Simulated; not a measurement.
# SiC (6H silicon carbide): the structure under pressure, part 2 of 4

The task, for SiC (6H silicon carbide): follow the structure under pressure.

DFT r2SCAN, scalar-relativistic, plane waves, PAW. The steps go on from the part before.

### Step 3. Relaxing cell and atoms: 20 GPa

It takes the final geometry of step 2.

Contents of input.yaml:

```yaml
crystal:
  lattice:
    - [3.0784853154, 0.0, 0.0]
    - [-1.5392426577, 2.6660464883, 0.0]
    - [0.0, 0.0, 15.1062323733]
  atoms:
    - { symbol: Si, position: [0.0, 0.0, -3.80871e-05] }
    - { symbol: C, position: [0.0, 0.0, 0.1253193156] }
    - { symbol: Si, position: [0.3333333333, 0.6666666667, 0.1666965617] }
    - { symbol: C, position: [0.3333333333, 0.6666666667, 0.2916868221] }
    - { symbol: Si, position: [0.6666666667, 0.3333333333, 0.3331794678] }
    - { symbol: C, position: [0.6666666667, 0.3333333333, 0.45815592] }
    - { symbol: Si, position: [0.0, 0.0, 0.4999619129] }
    - { symbol: C, position: [0.0, 0.0, 0.6253193156] }
    - { symbol: Si, position: [0.6666666667, 0.3333333333, 0.6666965617] }
    - { symbol: C, position: [0.6666666667, 0.3333333333, 0.7916868221] }
    - { symbol: Si, position: [0.3333333333, 0.6666666667, 0.8331794678] }
    - { symbol: C, position: [0.3333333333, 0.6666666667, 0.95815592] }
scf:
  occupations: { method: fixed }
output:
  forces: true
  stress: true
  eigenvalues: true
hamiltonian:
  xc: r2scan
kpoints:
  mp_grid: { grid: [8, 8, 2] }
basis:
  ecutwfc: 600
relax:
  f_tol: 0.002
  max_steps: 60
  cell: { stress_tol: 0.05, p_target: 20.0 }
```

Run with:

```bash
> dft run input.yaml --threads 4 --pin off --max-ram 9216MiB --backend cpu --events-out ev --progress --plain --runs-dir out
```

Log:

```text
Warning: RAYON_NUM_THREADS=4 ignored (pool sized by the plan → 4); use --threads N
Engine: dft, x86_64-unknown-linux-gnu
Pseudopotentials: kind: paw
Pseudopotential: Si, paw, valence charge 4, recommended cutoff 500 eV (meta_gga), Si.paw
Pseudopotential: C, paw, valence charge 4, recommended cutoff 500 eV (meta_gga), C.paw
Functional definition: r2SCAN
  parameter k0 = 0.174
  parameter k1 = 0.065
  parameter a1 = 4.9479
  exchange = r2scan_x(k0 = k0, k1 = k1, a1 = a1)
  correlation = r2scan_c
Crystal: 12 atoms, lattice volume = 123.983 Å³
Basis set: ecut = 600 eV, 4141 PW (Γ), exchange–correlation on 100×100×500 points (64 copies of the dense FFT grid, shifted against one another)
Bands: 36, of which v1, the nominal top of the filled ones, is band 24 counted from 1 (23 counted from 0)
Symmetry: 12 space group operations
Space group: P63mc (ITA 186), of the structure as read, at distance tolerance 5.0e-5 Å
k-points: 20 of 128
Non-local potential: Si, projectors of the file, l = 0: 2, l = 1: 2, l = 2: 2
Non-local potential: C, projectors of the file, l = 0: 2, l = 1: 2, l = 2: 1
PAW form: soft (Blöchl's): semilocal exchange-correlation on the pseudo side does not see the compensation charge
PAW frozen core: Si, regenerated for the run's functional (the file was generated under x = pbe(κ = 0.804, μ = 0.2195149727645171), c = pbe(β = 0.06672455060314922))
PAW frozen core: C, regenerated for the run's functional (the file was generated under x = pbe(κ = 0.804, μ = 0.2195149727645171), c = pbe(β = 0.06672455060314922))
PAW one-centre angular grid: Si, 302 points (default); XC on 160 Gauss nodes
PAW one-centre angular grid: C, 302 points (default); XC on 239 of its mesh's 2573 points in the sphere
Initial density: superposition of atomic densities (neutral atoms: chi_scale 0, normalization atom), corrected by the library's trained network
Initial wavefunctions: pseudopotential atomic-orbital guess
Functional: x = r2scan, c = r2scan; τ floored in thin density (d = 2e-4 eV/Å³)
SCF iter   1: F=—  HF=-5347.746145 eV  |F-HF|=—  |Δ(HF+E_count)|=         —  Δρ=5.94e-3  dr2=2.88e-2  dr2_τ=1.17e0  ethr=1.77e-3  ⟨swp⟩=5.2  Hψ=3044  notcnv=0  defer=198
preconditioner: auto → none  [insulator: Δε(μ)=2.336 eV  Ē_g=12.826 eV  n_scr=10 (ndim 8)  ℏωp=23.1 eV  f_vac=0.000  ε∞_Penn≈4.2]
SCF iter   2: F=—  HF=-5348.011880 eV  |F-HF|=—  |Δ(HF+E_count)|=   2.66e-1  Δρ=4.07e-3  dr2=1.10e-2  dr2_τ=2.18e-4  ethr=5.99e-5  ⟨swp⟩=3.0  Hψ=1442  notcnv=0  defer=200
SCF iter   3: F=—  HF=-5348.012890 eV  |F-HF|=—  |Δ(HF+E_count)|=   1.01e-3  Δρ=1.39e-3  dr2=6.59e-3  dr2_τ=1.87e-4  ethr=2.28e-5  ⟨swp⟩=2.9  Hψ=1073  notcnv=0  defer=200
SCF iter   4: F=—  HF=-5348.011869 eV  |F-HF|=—  |Δ(HF+E_count)|=   1.02e-3  Δρ=5.17e-4  dr2=1.17e-3  dr2_τ=3.11e-5  ethr=1.37e-5  ⟨swp⟩=3.2  Hψ=1011  notcnv=0  defer=200
SCF iter   5: F=—  HF=-5348.011640 eV  |F-HF|=—  |Δ(HF+E_count)|=   2.29e-4  Δρ=1.21e-4  dr2=2.28e-5  dr2_τ=1.90e-6  ethr=2.44e-6  ⟨swp⟩=2.1  Hψ=905  notcnv=0  defer=200
SCF iter   6: F=—  HF=-5348.011609 eV  |F-HF|=—  |Δ(HF+E_count)|=   3.08e-5  Δρ=4.45e-5  dr2=1.19e-6  dr2_τ=7.73e-8  ethr=4.76e-8  ⟨swp⟩=2.2  Hψ=1087  notcnv=0  defer=151
SCF iter   7: F=—  HF=-5348.011610 eV  |F-HF|=—  |Δ(HF+E_count)|=   6.30e-7  Δρ=1.18e-5  dr2=1.17e-7  dr2_τ=5.25e-9  ethr=2.47e-9  ⟨swp⟩=2.4  Hψ=1024  notcnv=0  defer=151
SCF iter   8: F=-5348.011610 eV  HF=-5348.011610 eV  |F-HF|=3.86e-9  |Δ(HF+E_count)|=   2.58e-8  Δρ=3.92e-6  dr2=1.10e-8  dr2_τ=2.70e-10  ethr=2.08e-10  ⟨swp⟩=13.2  Hψ=4335  notcnv=0
SCF 1 converged in 8 iterations: F = -5348.011610 eV  dr2 = 1.10e-8
relax step   1: F+E_penalty+E_count = -5348.01160979 eV  Δ(F+E_penalty+E_count) = +0.000e0 eV  max|allowed force component| = 1.106e-4 eV/Å  Δτ_max = 0.0000 Å  P = +0.000 GPa  Ω = 123.983 Å³  (8 SCF iters, dr2 threshold 1.00e-7 eV, accepted)
Crystal: 12 atoms, lattice volume = 118.062 Å³
Basis set: ecut = 600 eV, 3899 PW (Γ), exchange–correlation on 100×100×500 points (64 copies of the dense FFT grid, shifted against one another)
Initial density: handed on by an earlier stage of this run
Initial wavefunctions: those handed on with the density
iter 1 solved again at ethr=3.94e-4 eV; its pass at ethr=3.10e-3 eV (dr2=1.89e-1 eV) is discarded
SCF iter   1: F=—  HF=-5347.791818 eV  |F-HF|=—  |Δ(HF+E_count)|=         —  Δρ=1.16e-2  dr2=1.90e-1  dr2_τ=5.82e-2  ethr=3.94e-4  ⟨swp⟩=1.0  Hψ=2687  notcnv=0  defer=153
preconditioner: auto → none  [insulator: Δε(μ)=2.471 eV  Ē_g=13.245 eV  n_scr=10 (ndim 8)  ℏωp=23.7 eV  f_vac=0.000  ε∞_Penn≈4.2]
SCF iter   2: F=—  HF=-5347.794558 eV  |F-HF|=—  |Δ(HF+E_count)|=   2.74e-3  Δρ=2.14e-3  dr2=4.02e-3  dr2_τ=4.18e-3  ethr=3.94e-4  ⟨swp⟩=2.0  Hψ=1091  notcnv=0  defer=198
SCF iter   3: F=—  HF=-5347.796123 eV  |F-HF|=—  |Δ(HF+E_count)|=   1.56e-3  Δρ=9.68e-4  dr2=9.21e-4  dr2_τ=2.43e-5  ethr=8.37e-6  ⟨swp⟩=3.0  Hψ=1090  notcnv=0  defer=200
SCF iter   4: F=—  HF=-5347.796291 eV  |F-HF|=—  |Δ(HF+E_count)|=   1.68e-4  Δρ=2.26e-4  dr2=2.20e-4  dr2_τ=4.55e-6  ethr=1.92e-6  ⟨swp⟩=2.5  Hψ=1041  notcnv=0  defer=200
SCF iter   5: F=—  HF=-5347.796238 eV  |F-HF|=—  |Δ(HF+E_count)|=   5.27e-5  Δρ=1.07e-4  dr2=1.02e-5  dr2_τ=5.14e-7  ethr=4.58e-7  ⟨swp⟩=2.0  Hψ=868  notcnv=0  defer=200
SCF iter   6: F=—  HF=-5347.796238 eV  |F-HF|=—  |Δ(HF+E_count)|=   2.04e-8  Δρ=4.54e-5  dr2=3.03e-6  dr2_τ=1.24e-7  ethr=2.50e-9  ⟨swp⟩=14.4  Hψ=5046  notcnv=0
SCF iter   7: F=-5347.796238 eV  HF=-5347.796238 eV  |F-HF|=1.42e-7  |Δ(HF+E_count)|=   5.61e-7  Δρ=1.32e-5  dr2=2.56e-7  dr2_τ=2.33e-9  ethr=2.50e-9  ⟨swp⟩=5.2  Hψ=2804  notcnv=0
SCF 2 converged in 7 iterations: F = -5347.796238 eV  dr2 = 2.56e-7
relax step   2: F+E_penalty+E_count = -5347.79623752 eV  Δ(F+E_penalty+E_count) = +2.154e-1 eV  max|allowed force component| = 8.438e-3 eV/Å  Δτ_max = 0.0003 Å  P = +12.237 GPa  Ω = 118.062 Å³  energy of the carried Pulay correction = +1.972e-3 eV  (7 SCF iters, dr2 threshold 1.20e-6 eV, accepted)
Crystal: 12 atoms, lattice volume = 114.591 Å³
Basis set: ecut = 600 eV, 3737 PW (Γ), exchange–correlation on 100×100×500 points (64 copies of the dense FFT grid, shifted against one another)
iter 1 solved again at ethr=1.54e-4 eV; its pass at ethr=3.10e-3 eV (dr2=7.39e-2 eV) is discarded
SCF iter   1: F=—  HF=-5347.440255 eV  |F-HF|=—  |Δ(HF+E_count)|=         —  Δρ=7.41e-3  dr2=7.46e-2  dr2_τ=2.30e-2  ethr=1.54e-4  ⟨swp⟩=1.0  Hψ=2658  notcnv=0  defer=182
preconditioner: auto → none  [insulator: Δε(μ)=2.441 eV  Ē_g=13.451 eV  n_scr=10 (ndim 8)  ℏωp=24.0 eV  f_vac=0.000  ε∞_Penn≈4.2]
SCF iter   2: F=—  HF=-5347.440491 eV  |F-HF|=—  |Δ(HF+E_count)|=   2.37e-4  Δρ=1.32e-3  dr2=1.51e-3  dr2_τ=1.58e-3  ethr=1.54e-4  ⟨swp⟩=2.0  Hψ=1088  notcnv=0  defer=199
SCF iter   3: F=—  HF=-5347.441117 eV  |F-HF|=—  |Δ(HF+E_count)|=   6.26e-4  Δρ=5.90e-4  dr2=3.26e-4  dr2_τ=1.12e-5  ethr=3.14e-6  ⟨swp⟩=3.0  Hψ=1089  notcnv=0  defer=200
SCF iter   4: F=—  HF=-5347.441171 eV  |F-HF|=—  |Δ(HF+E_count)|=   5.41e-5  Δρ=1.60e-4  dr2=1.19e-4  dr2_τ=2.36e-6  ethr=6.79e-7  ⟨swp⟩=2.5  Hψ=1029  notcnv=0  defer=200
SCF iter   5: F=—  HF=-5347.441142 eV  |F-HF|=—  |Δ(HF+E_count)|=   2.87e-5  Δρ=6.87e-5  dr2=3.56e-6  dr2_τ=2.04e-7  ethr=2.47e-7  ⟨swp⟩=2.0  Hψ=854  notcnv=0  defer=198
SCF iter   6: F=—  HF=-5347.441143 eV  |F-HF|=—  |Δ(HF+E_count)|=   3.93e-7  Δρ=3.19e-5  dr2=1.38e-6  dr2_τ=6.27e-8  ethr=2.50e-9  ⟨swp⟩=13.8  Hψ=4882  notcnv=0
SCF iter   7: F=-5347.441142 eV  HF=-5347.441142 eV  |F-HF|=6.27e-8  |Δ(HF+E_count)|=   3.01e-7  Δρ=9.22e-6  dr2=1.12e-7  dr2_τ=8.71e-10  ethr=2.50e-9  ⟨swp⟩=4.2  Hψ=2103  notcnv=0
SCF 3 converged in 7 iterations: F = -5347.441142 eV  dr2 = 1.12e-7
relax step   3: F+E_penalty+E_count = -5347.44114228 eV  Δ(F+E_penalty+E_count) = +3.551e-1 eV  max|allowed force component| = 3.278e-3 eV/Å  Δτ_max = 0.0005 Å  P = +20.856 GPa  Ω = 114.591 Å³  energy of the carried Pulay correction = +3.207e-3 eV  (7 SCF iters, dr2 threshold 1.20e-6 eV, accepted)
Crystal: 12 atoms, lattice volume = 114.927 Å³
Basis set: ecut = 600 eV, 3749 PW (Γ), exchange–correlation on 100×100×500 points (64 copies of the dense FFT grid, shifted against one another)
iter 1 solved again at ethr=1.62e-6 eV; its pass at ethr=3.10e-3 eV (dr2=7.78e-4 eV) is discarded
SCF iter   1: F=—  HF=-5347.483776 eV  |F-HF|=—  |Δ(HF+E_count)|=         —  Δρ=7.22e-4  dr2=7.14e-4  dr2_τ=2.26e-4  ethr=1.62e-6  ⟨swp⟩=1.1  Hψ=2246  notcnv=0  defer=163
preconditioner: auto → none  [insulator: Δε(μ)=2.379 eV  Ē_g=13.378 eV  n_scr=10 (ndim 8)  ℏωp=24.0 eV  f_vac=0.000  ε∞_Penn≈4.2]
SCF iter   2: F=—  HF=-5347.483770 eV  |F-HF|=—  |Δ(HF+E_count)|=   5.95e-6  Δρ=1.28e-4  dr2=1.48e-5  dr2_τ=1.38e-5  ethr=1.49e-6  ⟨swp⟩=2.0  Hψ=1069  notcnv=0  defer=200
SCF iter   3: F=—  HF=-5347.483776 eV  |F-HF|=—  |Δ(HF+E_count)|=   5.77e-6  Δρ=5.68e-5  dr2=2.99e-6  dr2_τ=1.05e-7  ethr=2.50e-9  ⟨swp⟩=10.9  Hψ=4394  notcnv=0
SCF iter   4: F=—  HF=-5347.483777 eV  |F-HF|=—  |Δ(HF+E_count)|=   8.87e-7  Δρ=1.88e-5  dr2=1.91e-6  dr2_τ=3.39e-8  ethr=2.50e-9  ⟨swp⟩=7.8  Hψ=3245  notcnv=0
SCF iter   5: F=-5347.483777 eV  HF=-5347.483777 eV  |F-HF|=6.18e-9  |Δ(HF+E_count)|=   4.55e-7  Δρ=6.75e-6  dr2=3.16e-8  dr2_τ=2.00e-9  ethr=2.50e-9  ⟨swp⟩=5.5  Hψ=3070  notcnv=0
SCF 4 converged in 5 iterations: F = -5347.483777 eV  dr2 = 3.16e-8
relax step   4: F+E_penalty+E_count = -5347.48377660 eV  Δ(F+E_penalty+E_count) = -4.263e-2 eV  max|allowed force component| = 1.107e-3 eV/Å  Δτ_max = 0.0001 Å  P = +19.971 GPa  Ω = 114.927 Å³  energy of the carried Pulay correction = +3.084e-3 eV  (5 SCF iters, dr2 threshold 1.20e-6 eV, accepted)
Basis set: ecut = 600 eV, 3749 PW (Γ), exchange–correlation on 96×96×480 points (64 copies of the dense FFT grid, shifted against one another)
Initial wavefunctions: pseudopotential atomic-orbital guess (no wavefunctions were taken with the density)
iter 1 solved again at ethr=6.01e-8 eV; its pass at ethr=3.10e-3 eV (dr2=2.89e-5 eV) is discarded
SCF iter   1: F=—  HF=-5347.480714 eV  |F-HF|=—  |Δ(HF+E_count)|=         —  Δρ=1.20e-4  dr2=1.30e-6  dr2_τ=1.14e-5  ethr=6.01e-8  ⟨swp⟩=3.9  Hψ=4950  notcnv=0  defer=200
preconditioner: auto → none  [insulator: Δε(μ)=2.384 eV  Ē_g=13.415 eV  n_scr=10 (ndim 8)  ℏωp=24.0 eV  f_vac=0.000  ε∞_Penn≈4.2]
SCF iter   2: F=—  HF=-5347.480743 eV  |F-HF|=—  |Δ(HF+E_count)|=   2.96e-5  Δρ=6.10e-5  dr2=3.33e-7  dr2_τ=4.74e-7  ethr=2.70e-9  ⟨swp⟩=2.0  Hψ=1049  notcnv=0  defer=194
SCF iter   3: F=—  HF=-5347.480747 eV  |F-HF|=—  |Δ(HF+E_count)|=   3.79e-6  Δρ=6.79e-6  dr2=6.70e-8  dr2_τ=5.98e-9  ethr=6.93e-10  ⟨swp⟩=2.0  Hψ=1049  notcnv=0  defer=194
SCF iter   4: F=—  HF=-5347.480747 eV  |F-HF|=—  |Δ(HF+E_count)|=   1.17e-8  Δρ=2.10e-6  dr2=1.07e-8  dr2_τ=4.59e-10  ethr=1.40e-10  ⟨swp⟩=2.5  Hψ=1027  notcnv=0  defer=194
SCF iter   5: F=—  HF=-5347.480747 eV  |F-HF|=—  |Δ(HF+E_count)|=  4.55e-11  Δρ=1.21e-6  dr2=5.15e-10  dr2_τ=9.81e-11  ethr=2.22e-11  ⟨swp⟩=2.0  Hψ=845  notcnv=0  defer=194
SCF iter   6: F=-5347.480747 eV  HF=-5347.480747 eV  |F-HF|=1.91e-10  |Δ(HF+E_count)|=   1.10e-9  Δρ=1.21e-7  dr2=1.34e-11  dr2_τ=1.54e-11  ethr=1.00e-12  ⟨swp⟩=14.5  Hψ=4723  notcnv=0
SCF 5 converged in 6 iterations: F = -5347.480747 eV  dr2 = 1.34e-11
relax step   5: F+E_penalty+E_count = -5347.48074702 eV  Δ(F+E_penalty+E_count) = +3.030e-3 eV  max|allowed force component| = 1.150e-3 eV/Å  Δτ_max = 0.0000 Å  P = +19.966 GPa  Ω = 114.927 Å³  stress off target by 4.31e-2 GPa  SCF on the basis re-selected at this cell (its energy is not comparable with the rows above)  (6 SCF iters)
basis re-selected at this cell: Δ(F+E_penalty+E_count) = +3.030e-3 eV, ΔP = -0.004 GPa vs the last step (what re-selecting the basis moved, of the pressure what is left beyond the Pulay correction that the steps carried, after the strain that the cell walked since its last selection, with what the two solves' SCF thresholds leave and, on support functions, any second-order correction that the steps lacked; it is no measure of the basis error at this ecutwfc). The dense FFT grid was sized anew with the basis: this SCF ran on 24×24×120 points, the steps before it on 25×25×125, so part of this shift can come from that change (see relax.cell in the input reference). This SCF's stress stands 4.31e-2 GPa from its target on what of the cell is left free (relax.cell.stress_tol is 5.00e-2 GPa) and its largest allowed force component is 1.15e-3 eV/Å (relax.f_tol is 2.00e-3 eV/Å): within both
SCF converged after 6 iterations
Free energy (F): -5347.480747 eV
Harris-Foulkes:  -5347.480747 eV  (|F-HF|=1.91e-10)
Internal energy: -5347.480747 eV  (E = F + TS)
E sigma→0 (E₀):  -5347.480747 eV
Fermi energy:    10.406586 eV
--- Per-component energies (eV) ---
  E_band       = 190.698819
  E_kinetic    = 842.743131
  E_local      = -596.473379  (includes V_loc(G=0)·N_el)
  E_nonlocal   = 308.621430
  E_hartree    = 191.632676
  E_xc         = -617.061938
  E_vxc        = -724.078797  (∫ρ·V_xc dr)
  E_paw        = -3723.937377  (= ΣΔE_a)
  E_vpaw       = -57.245549  (= ΣTr[D̂ρ^β])
  E_aug_tail   = 0.000018  (compensation charges beyond the density's cutoff)
  E_vtau       = 33.866580  (kinetic-family band-sum trace: ∫τ·v_τ [+ j·A + Jᵃ·Aᵃ] dr)
  E_ewald      = -1752.398067
  E_core_change = -0.607240  (= ΣΔE_core)
  E_smearing   = -0.000000  (= −TS)
  E_closure    = 0.000000  (closes the sum)
  Σ components = -5347.480747   (vs F -5347.480747, Δ=0.00e0)
--- Forces (eV/Å), atoms counted from 1 ---
  atom   1  Si     0.00000000    -0.00000000    -0.00097670
  atom   2  C      0.00000000     0.00000000     0.00081850
  atom   3  Si     0.00000000     0.00000000    -0.00102406
  atom   4  C      0.00000000    -0.00000000     0.00096446
  atom   5  Si     0.00000000     0.00000000    -0.00094187
  atom   6  C      0.00000000    -0.00000000     0.00114866
  atom   7  Si     0.00000000     0.00000000    -0.00097670
  atom   8  C     -0.00000000    -0.00000000     0.00081850
  atom   9  Si     0.00000000    -0.00000000    -0.00102406
  atom  10  C      0.00000000     0.00000000     0.00096446
  atom  11  Si     0.00000000    -0.00000000    -0.00094187
  atom  12  C      0.00000000     0.00000000     0.00114866
  max |Σ_I F_I| component: 2.20e-5 eV/Å
--- Stress (GPa, compression-positive) ---
       19.971050       0.000000       0.000000
       -0.000000      19.971050      -0.000000
        0.000000      -0.000000      19.956885
  P = ⅓ Tr σ = 19.9663 GPa (199.663 kbar)
--- Band table (eV; the first three rows and the last of 20) ---
  k-point 0: bands = ["-6.4607", "-5.8874", "-5.8461", "-4.2023", "-4.1703", "-2.5347", "1.0913", "3.6602", "3.7061", "7.8216", "7.8548", "9.1810", "9.1810", "9.3783", "9.3783", "9.5038", "9.5038", "9.9991", "9.9991", "10.0884", "10.0884", "10.3722", "10.4066", "10.4066", "16.8684", "17.0347", "17.4776", "17.9829", "18.2227", "18.2949", "18.2949", "18.3924", "18.5687", "18.5687", "18.8882", "18.8882"]
  k-point 1: bands = ["-6.3113", "-6.3113", "-5.1439", "-5.1439", "-3.1321", "-3.1321", "1.9279", "1.9279", "5.7448", "5.7448", "9.2442", "9.2442", "9.2442", "9.2442", "9.6064", "9.6064", "9.7288", "9.7288", "9.7288", "9.7288", "10.3055", "10.3055", "10.3055", "10.3055", "16.9346", "16.9346", "17.7041", "17.7041", "18.3950", "18.3950", "18.3950", "18.3950", "18.5250", "18.5250", "18.9944", "18.9944"]
  k-point 2: bands = ["-6.1627", "-5.5941", "-5.5517", "-3.9249", "-3.8924", "-2.2894", "1.3705", "3.8508", "3.8976", "7.5617", "7.6551", "7.7430", "8.1788", "8.2543", "8.6498", "8.9556", "9.0308", "9.0515", "9.1183", "9.4745", "9.7699", "9.8240", "10.1941", "10.2867", "16.5569", "16.9857", "17.0231", "17.7284", "18.0847", "18.3408", "18.5730", "18.8332", "18.9263", "18.9615", "19.0742", "19.2037"]
  k-point 19: bands = ["-1.8833", "-1.8833", "-1.5075", "-1.5075", "-1.1062", "-1.1062", "2.1052", "2.1052", "2.7812", "2.7812", "3.1384", "3.1384", "4.3339", "4.3339", "4.8213", "4.8213", "5.7751", "5.7751", "6.8223", "6.8223", "7.5375", "7.5375", "8.2526", "8.2526", "14.5404", "14.5404", "15.3071", "15.3071", "17.0932", "17.0932", "18.3644", "18.3644", "19.7000", "19.7000", "20.5394", "20.5394"]
--- Relaxed structure (4 steps of the walk, 4 accepted, 1 SCFs on fresh bases) ---
  F+E_penalty+E_count = -5347.48074702 eV   max|allowed force component| = 1.150e-3 eV/Å   (the final SCF, on the basis selected at the relaxed cell)
  cell:  # Å, volume = 114.9269 Å³
    - [3.001926499184228, 0.0, 9.512191183720265e-34]
    - [-1.500963249592114, 2.5997446085872267, -7.502028662112172e-34]
    - [4.4731786097965316e-33, 2.333832318154712e-33, 14.72621212764336]
  atoms:
    - { symbol: Si, position: [-1.0815090828485512e-33, 4.6654466124482416e-35, 3.500276807097092e-6] }
    - { symbol: C, position: [-2.640547115484067e-33, 1.5997966932362917e-33, 0.1253043333365352] }
    - { symbol: Si, position: [0.3333333333333333, 0.6666666666666666, 0.16666442368331527] }
    - { symbol: C, position: [0.3333333333333333, 0.6666666666666666, 0.2916766879420068] }
    - { symbol: Si, position: [0.6666666666666666, 0.3333333333333333, 0.3331733798017894] }
    - { symbol: C, position: [0.6666666666666666, 0.3333333333333333, 0.45817767505954626] }
    - { symbol: Si, position: [-2.5254949850314563e-34, -9.646939608320442e-34, 0.5000035002768072] }
    - { symbol: C, position: [1.8855342771343066e-33, -1.3499695520535778e-33, 0.625304333336535] }
    - { symbol: Si, position: [0.6666666666666666, 0.3333333333333333, 0.6666644236833152] }
    - { symbol: C, position: [0.6666666666666666, 0.3333333333333333, 0.7916766879420069] }
    - { symbol: Si, position: [0.3333333333333333, 0.6666666666666666, 0.8331733798017894] }
    - { symbol: C, position: [0.3333333333333333, 0.6666666666666666, 0.9581776750595464] }
```

Run time: 30 s. Hardware: 4 threads of Intel Xeon Platinum 8259CL at 2.50GHz (Skylake/Cascade Lake), shared host; peak memory 0.81 GiB.

Relaxation path:

| step | E - E(step 1) (eV/cell) | largest force component (eV/Å) | pressure (GPa) | volume (Å³) |
| --- | --- | --- | --- | --- |
| 1 | 0.0000 | 0.0001 | 0.00 | 123.98 |
| 2 | 0.2154 | 0.0084 | 12.24 | 118.06 |
| 3 | 0.5705 | 0.0033 | 20.86 | 114.59 |
| 4 | 0.5278 | 0.0011 | 19.97 | 114.93 |
| 5 | 0.5309 | 0.0011 | 19.97 | 114.93 |

Step 1 is the start. Step 5 repeats the geometry before it on a plane-wave basis chosen anew for that cell, so its energy need not be comparable with the rows above.

«Before» is this run's own start.

|  | before | after | change |
| --- | --- | --- | --- |
| a (Å) | 3.078 | 3.002 | -2.5 % |
| b (Å) | 3.078 | 3.002 | -2.5 % |
| c (Å) | 15.106 | 14.726 | -2.5 % |
| volume (Å³/atom) | 10.33 | 9.58 | -7.3 % |
| shortest distance (Å) | 1.884 | 1.837 | -2.5 % |
| space group (0.01 Å) | P6_3mc | P6_3mc | same |

The run keeps the 12 symmetry operations of the start, so it could not have lowered the symmetry.

[end of part 2 of 4]
